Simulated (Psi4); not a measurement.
# BCl3 (boron trichloride) at B3LYP/def2-TZVP (sweep point 7), part 2 of 2

Psi4 1.11. Earlier steps stand in the parts before.

### 3 The triplet at the same level

calc.dat reads:

```
memory 1600 mb

molecule mol {
  0 3
  B      0.000530     0.000400     0.004030
  Cl     1.722160    -0.027500     0.011870
  Cl    -0.837250     1.505610    -0.018540
  Cl    -0.885440    -1.478510     0.002640
  symmetry c1
}

set {
  reference            uks
  puream               true
  scf_type             pk
  dft_radial_points    150
  dft_spherical_points 974
  maxiter              150
}

energy("b3lyp/def2-TZVP")
print_variables()
```

On the command line:

```bash
$ psi4 -i calc.dat -o calc.out -n 1
```

calc.out:

```text
Psi4 1.11 release

   => Loading Basis Set <=

    Name: DEF2-TZVP
    Role: ORBITAL
    Keyword: BASIS

         ---------------------------------------------------------
                                   SCF
                              UKS Reference
                        1 Threads,   1525 MiB Core
         ---------------------------------------------------------

  ==> Geometry <==

    Molecular point group: c1
    Full point group: C1

    Geometry (in Angstrom), charge = 0, multiplicity = 3:

       Center              X                  Y                   Z               Mass
    ------------   -----------------  -----------------  -----------------  -----------------
         B            0.000639549804     0.000482679097     0.004862991904    11.009305360000
         CL           1.722269549804    -0.027417320903     0.012702991904    34.968852682000
         CL          -0.837140450196     1.505692679097    -0.017707008096    34.968852682000
         CL          -0.885330450196    -1.478427320903     0.003472991904    34.968852682000

  Running in c1 symmetry.

  Rotational constants: A =      0.10831  B =      0.10823  C =      0.05414 [cm^-1]
  Rotational constants: A =   3247.12328  B =   3244.67365  C =   1622.95200 [MHz]
  Nuclear repulsion =  232.068676989029029

  Charge       = 0
  Multiplicity = 3
  Electrons    = 56
  Nalpha       = 29
  Nbeta        = 27

  ==> Algorithm <==

  SCF Algorithm Type is PK.
  DIIS enabled.
  MOM disabled.
  Fractional occupation disabled.
  Guess Type is SAD.
  Energy threshold   = 1.00e-06
  Density threshold  = 1.00e-06
  Integral threshold = 1.00e-12

  ==> Primary Basis <==

  Basis Set: DEF2-TZVP
    Blend: DEF2-TZVP
    Number of shells: 50
    Number of basis functions: 142
    Number of Cartesian functions: 162
    Spherical Harmonics?: true
    Max angular momentum: 3

  ==> DFT Potential <==

   => LibXC <=

    Version 7.1.2

   => Composite Functional: B3LYP <=

    B3LYP Hyb-GGA Exchange-Correlation Functional

    Deriv               =              1
    GGA                 =           TRUE
    Meta                =          FALSE

    Exchange Hybrid     =           TRUE
    MP2 Hybrid          =          FALSE

   => Exchange Functionals <=

    0.0800   Slater exchange
    0.7200         Becke 88

   => Exact (HF) Exchange <=

    0.2000               HF

   => Correlation Functionals <=

    0.1900   Vosko, Wilk & Nusair (VWN5_RPA)
    0.8100   Lee, Yang & Parr

   => LibXC Density Thresholds  <==

    XC_HYB_GGA_XC_B3LYP:  1.00E-15

   => Molecular Quadrature <=

    Radial Scheme          =       TREUTLER
    Pruning Scheme         =           NONE
    Nuclear Scheme         =       TREUTLER

    Blocking Scheme        =         OCTREE
    BS radius alpha        =              1
    Pruning alpha          =              1
    Radial Points          =            150
    Spherical Points       =            974
    Total Points           =         548966
    Total Blocks           =           4008
    Max Points             =            256
    Max Functions          =            129
    Weights Tolerance      =       1.00E-15

  ==> Integral Setup <==

  Using in-core PK algorithm.
   Calculation information:
      Number of atoms:                   4
      Number of AO shells:              50
      Number of primitives:            101
      Number of atomic orbitals:       162
      Number of basis functions:       142

      Integral cutoff                 1.00e-12
      Number of threads:                 1

  Performing in-core PK
  Using 103093562 doubles for integral storage.
  We computed 662647 shell quartets total.
  Whereas there are 813450 unique shell quartets.

  ==> DiskJK: Disk-Based J/K Matrices <==

    J tasked:                  Yes
    K tasked:                  Yes
    wK tasked:                  No
    Memory [MiB]:             1029
    Schwarz Cutoff:          1E-12

  Cached 6.7% of DFT collocation blocks in 0.106 [GiB].

  Minimum eigenvalue in the overlap matrix is 1.3570815181E-03.
  Reciprocal condition number of the overlap matrix is 2.6202371816E-04.
    Using symmetric orthogonalization.

  ==> Pre-Iterations <==

  SCF Guess: Superposition of Atomic Densities via on-the-fly atomic UHF (no occupation information).

   -------------------------
    Irrep   Nso     Nmo
   -------------------------
     A        142     142
   -------------------------
    Total     142     142
   -------------------------

  ==> Iterations <==

                        Total Energy        Delta E     RMS |[F,P]|

   @UKS iter SAD: -1405.64399554034435   -1.40564e+03   0.00000e+00
   @UKS iter   1: -1405.32040944166715    3.23586e-01   4.19652e-03 DIIS/ADIIS
   @UKS iter   2: -1405.21685378248412    1.03556e-01   4.70464e-03 DIIS/ADIIS
   @UKS iter   3: -1405.45687851018465   -2.40025e-01   9.09114e-04 DIIS/ADIIS
   @UKS iter   4: -1405.46382742159631   -6.94891e-03   1.33358e-04 DIIS/ADIIS
   @UKS iter   5: -1405.46398011938072   -1.52698e-04   5.16668e-05 DIIS
   @UKS iter   6: -1405.46398178023742   -1.66086e-06   4.90676e-05 DIIS
   @UKS iter   7: -1405.46401244607455   -3.06658e-05   7.99790e-06 DIIS
   @UKS iter   8: -1405.46401356689171   -1.12082e-06   1.12765e-06 DIIS
   @UKS iter   9: -1405.46401358292587   -1.60342e-08   7.28232e-07 DIIS
  Energy and wave function converged.

  ==> Post-Iterations <==

   Electrons on quadrature grid:
      Nalpha   =   28.9999999997 ; deviation = -2.953e-10
      Nbeta    =   26.9999999999 ; deviation = -7.632e-11
      Ntotal   =   55.9999999996 ; deviation = -3.716e-10

   @Spin Contamination Metric:   7.378450800E-03
   @S^2 Expected:                2.000000000E+00
   @S^2 Observed:                2.007378451E+00
   @S   Expected:                1.000000000E+00
   @S   Observed:                1.000000000E+00

    Orbital Energies [Eh]
    ---------------------

    Alpha Occupied:

       1A   -101.568400     2A   -101.568372     3A   -101.568278
       4A     -9.500029     5A     -9.500013     6A     -9.499941
       7A     -7.260724     8A     -7.260695     9A     -7.260610
      10A     -7.256780    11A     -7.256768    12A     -7.256698
      13A     -7.252444    14A     -7.252434    15A     -7.252366
      16A     -6.799661    17A     -0.910818    18A     -0.865591
      19A     -0.865505    20A     -0.536997    21A     -0.466284
      22A     -0.466267    23A     -0.423094    24A     -0.380558
      25A     -0.380432    26A     -0.362091    27A     -0.362074
      28A     -0.355149    29A     -0.122524

    Alpha Virtual:

      30A      0.026674    31A      0.056011    32A      0.094246
      33A      0.094419    34A      0.116743    35A      0.116925
      36A      0.123651    37A      0.228487    38A      0.228581
      39A      0.232127    40A      0.264633    41A      0.264692
      42A      0.324653    43A      0.324660    44A      0.326480
      45A      0.326528    46A      0.334082    47A      0.337502
      48A      0.383451    49A      0.383516    50A      0.405314
      51A      0.420458    52A      0.441592    53A      0.441607
      54A      0.556069    55A      0.565198    56A      0.565373
      57A      0.574898    58A      0.604059    59A      0.686233
      60A      0.686497    61A      0.695815    62A      0.820397
      63A      0.820610    64A      0.855661    65A      0.910277
      66A      0.923672    67A      0.924060    68A      1.033262
      69A      1.033723    70A      1.048081    71A      1.176015
      72A      1.176021    73A      1.574212    74A      1.574337
      75A      1.644290    76A      1.647635    77A      1.647919
      78A      1.673794    79A      1.690567    80A      1.690628
      81A      1.713226    82A      1.736886    83A      1.737095
      84A      1.764832    85A      1.773263    86A      1.775821
      87A      1.775839    88A      1.792118    89A      1.792396
      90A      1.835279    91A      1.881464    92A      1.909023
      93A      1.909116    94A      1.929256    95A      1.929285
      96A      2.015632    97A      2.032479    98A      2.035742
      99A      2.035790   100A      2.047260   101A      2.047319
     102A      2.074552   103A      2.074635   104A      2.077248
     105A      2.077633   106A      2.153184   107A      2.185676
     108A      2.185845   109A      2.212419   110A      2.233541
     111A      2.244978   112A      2.245040   113A      2.446187
     114A      2.446424   115A      2.489675   116A      2.490929
     117A      2.516759   118A      2.578742   119A      2.579132
     120A      2.788208   121A      2.870501   122A      2.951472
     123A      2.952266   124A      2.977959   125A      2.978830
     126A      3.242965   127A      3.244386   128A      3.312456
     129A      3.452264   130A     10.640809   131A     10.663482
     132A     10.663670   133A     10.729031   134A     10.799157
     135A     10.799636   136A     11.192885   137A     11.193017
     138A     11.219419   139A     14.450552   140A     25.000804
     141A     25.097938   142A     25.100589

    Beta Occupied:

       1A   -101.565079     2A   -101.565055     3A   -101.564964
       4A     -9.497056     5A     -9.497045     6A     -9.496976
       7A     -7.255348     8A     -7.255338     9A     -7.255269
      10A     -7.251743    11A     -7.251730    12A     -7.251660
      13A     -7.249006    14A     -7.248994    15A     -7.248924
      16A     -6.789945    17A     -0.890708    18A     -0.845220
      19A     -0.845101    20A     -0.513937    21A     -0.449568
      22A     -0.449532    23A     -0.398097    24A     -0.346954
      25A     -0.346940    26A     -0.344530    27A     -0.344519

    Beta Virtual:

      28A     -0.272179    29A     -0.006835    30A      0.040414
      31A      0.075769    32A      0.104590    33A      0.104674
      34A      0.121780    35A      0.122029    36A      0.133631
      37A      0.236368    38A      0.236442    39A      0.250349
      40A      0.278925    41A      0.278972    42A      0.333535
      43A      0.333588    44A      0.336781    45A      0.336811
      46A      0.347622    47A      0.347839    48A      0.404973
      49A      0.405009    50A      0.426868    51A      0.435491
      52A      0.457370    53A      0.457412    54A      0.571558
      55A      0.574205    56A      0.574375    57A      0.591001
      58A      0.629364    59A      0.699212    60A      0.699479
      61A      0.717939    62A      0.837999    63A      0.838200
      64A      0.878655    65A      0.933202    66A      0.933598
      67A      0.958326    68A      1.044914    69A      1.045384
      70A      1.057583    71A      1.187300    72A      1.187305
      73A      1.601404    74A      1.601532    75A      1.660722
      76A      1.661032    77A      1.663573    78A      1.683814
      79A      1.702896    80A      1.702968    81A      1.726894
      82A      1.750027    83A      1.750201    84A      1.768534
      85A      1.784721    86A      1.784746    87A      1.787113
      88A      1.805985    89A      1.806302    90A      1.875331
      91A      1.906571    92A      1.926140    93A      1.926221
      94A      1.949939    95A      1.950003    96A      2.036345
      97A      2.047551    98A      2.057384    99A      2.057406
     100A      2.067857   101A      2.067886   102A      2.088378
     103A      2.088685   104A      2.089065   105A      2.100930
     106A      2.174712   107A      2.195551   108A      2.195741
     109A      2.231055   110A      2.243316   111A      2.261433
     112A      2.261536   113A      2.465711   114A      2.465945
     115A      2.515881   116A      2.517088   117A      2.526728
     118A      2.588064   119A      2.588481   120A      2.805366
     121A      2.889792   122A      2.964131   123A      2.964905
     124A      3.001258   125A      3.002155   126A      3.251780
     127A      3.253210   128A      3.317328   129A      3.464383
     130A     10.654789   131A     10.668984   132A     10.669177
     133A     10.734525   134A     10.813379   135A     10.813829
     136A     11.196156   137A     11.196292   138A     11.222312
     139A     14.462138   140A     25.006304   141A     25.103353
     142A     25.105998

    Final Occupation by Irrep:
              A
    DOCC [    27 ]
    SOCC [     2 ]
    NA   [    29 ]
    NB   [    27 ]

  @UKS Final Energy: -1405.46401358292587

   => Energetics <=

    Nuclear Repulsion Energy =            232.0686769890290293
    One-Electron Energy =               -2401.3209221492115830
    Two-Electron Energy =                 835.4035139780069130
    DFT Exchange-Correlation Energy =     -71.6152824007501039
    Empirical Dispersion Energy =           0.0000000000000000
    VV10 Nonlocal Energy =                  0.0000000000000000
    Total Energy =                      -1405.4640135829258725

  UHF NO Occupations:
  HONO-2 :   27  A 1.9990244
  HONO-1 :   28  A 1.0000000
  HONO-0 :   29  A 1.0000000
  LUNO+0 :   30  A 0.0009756
  LUNO+1 :   31  A 0.0007259
  LUNO+2 :   32  A 0.0007239
  LUNO+3 :   33  A 0.0004940

Computation Completed

Properties will be evaluated at   0.000000,   0.000000,   0.000000 [a0]

Properties computed using the SCF density matrix

 Multipole Moments:

 ------------------------------------------------------------------------------------
     Multipole            Electronic (a.u.)      Nuclear  (a.u.)        Total (a.u.)
 ------------------------------------------------------------------------------------

 L = 1.  Multiply by 2.5417464519 to convert [e a0] to [Debye]
 Dipole X            :          0.0006379           -0.0004256            0.0002123
 Dipole Y            :         -0.0002312           -0.0003212           -0.0005524
 Dipole Z            :         -0.0021859           -0.0032361           -0.0054220
 Magnitude           :                                                    0.0054542

 ------------------------------------------------------------------------------------

	total time  =         29 seconds =       0.48 minutes

  Variable Map:
  ----------------------------------------------------------------------------
  "CURRENT ENERGY"              =>   -1405.464013582926
  "CURRENT REFERENCE ENERGY"    =>   -1405.464013582926
  "DD SOLVATION ENERGY"         =>       0.000000000000
  "DFT FUNCTIONAL TOTAL ENERGY" =>   -1405.464013582926
  "DFT TOTAL ENERGY"            =>   -1405.464013582926
  "DFT VV10 ENERGY"             =>       0.000000000000
  "DFT XC ENERGY"               =>     -71.615282400750
  "GRID ELECTRONS ALPHA"        =>      28.999999999705
  "GRID ELECTRONS BETA"         =>      26.999999999924
  "GRID ELECTRONS TOTAL"        =>      55.999999999628
  "NUCLEAR REPULSION ENERGY"    =>     232.068676989029
  "ONE-ELECTRON ENERGY"         =>   -2401.320922149212
  "PCM POLARIZATION ENERGY"     =>       0.000000000000
  "PE ENERGY"                   =>       0.000000000000
  "SCF ITERATION ENERGY"        =>   -1405.464013582926
  "SCF ITERATIONS"              =>       9.000000000000
  "SCF TOTAL ENERGY"            =>   -1405.464013582926
  "TWO-ELECTRON ENERGY"         =>     835.403513978007
  "XC GRID RADIAL POINTS"       =>     150.000000000000
  "XC GRID SPHERICAL POINTS"    =>     974.000000000000
  "XC GRID TOTAL POINTS"        =>  548966.000000000000

  Array Variable Map:
  ----------------------------------------------------------------------------
  "CURRENT DIPOLE"              =>       0.000212345653 ... -0.005421994864 1 by 3
  "SCF DIPOLE"                  =>       0.000212345653 ... -0.005421994864 1 by 3
  "SCF TOTAL ENERGIES"          =>   -1405.643995540344 ... -1405.464013582926 1 by 10

    Psi4 run time: 0:00:29.23
```

Wall time 30 s (1 thread of Intel Xeon 6975P-C (Granite Rapids), shared host); peak memory 1.1 GiB.

### 4 Outcome

What follows sums up all 2 parts.

Level: B3LYP/def2-TZVP (sweep point 7).

| quantity | value |
| --- | --- |
| singlet: total energy | -1405.66535 Eh |
| singlet: dipole moment | 0.01 D |
| singlet: HOMO energy | -8.76 eV |
| singlet: LUMO energy | -1.78 eV |
| singlet: HOMO–LUMO gap | 6.98 eV |
| triplet: total energy | -1405.46401 Eh |
| triplet: dipole moment | 0.01 D |
| triplet: HOMO energy (highest over α and β) | -3.33 eV |
| triplet: ⟨S²⟩ | 2.007 |
| vertical energy of the triplet above the singlet | 5.479 eV |

What this shows: At this shape the triplet lies 5.48 eV (529 kJ/mol) above the singlet.
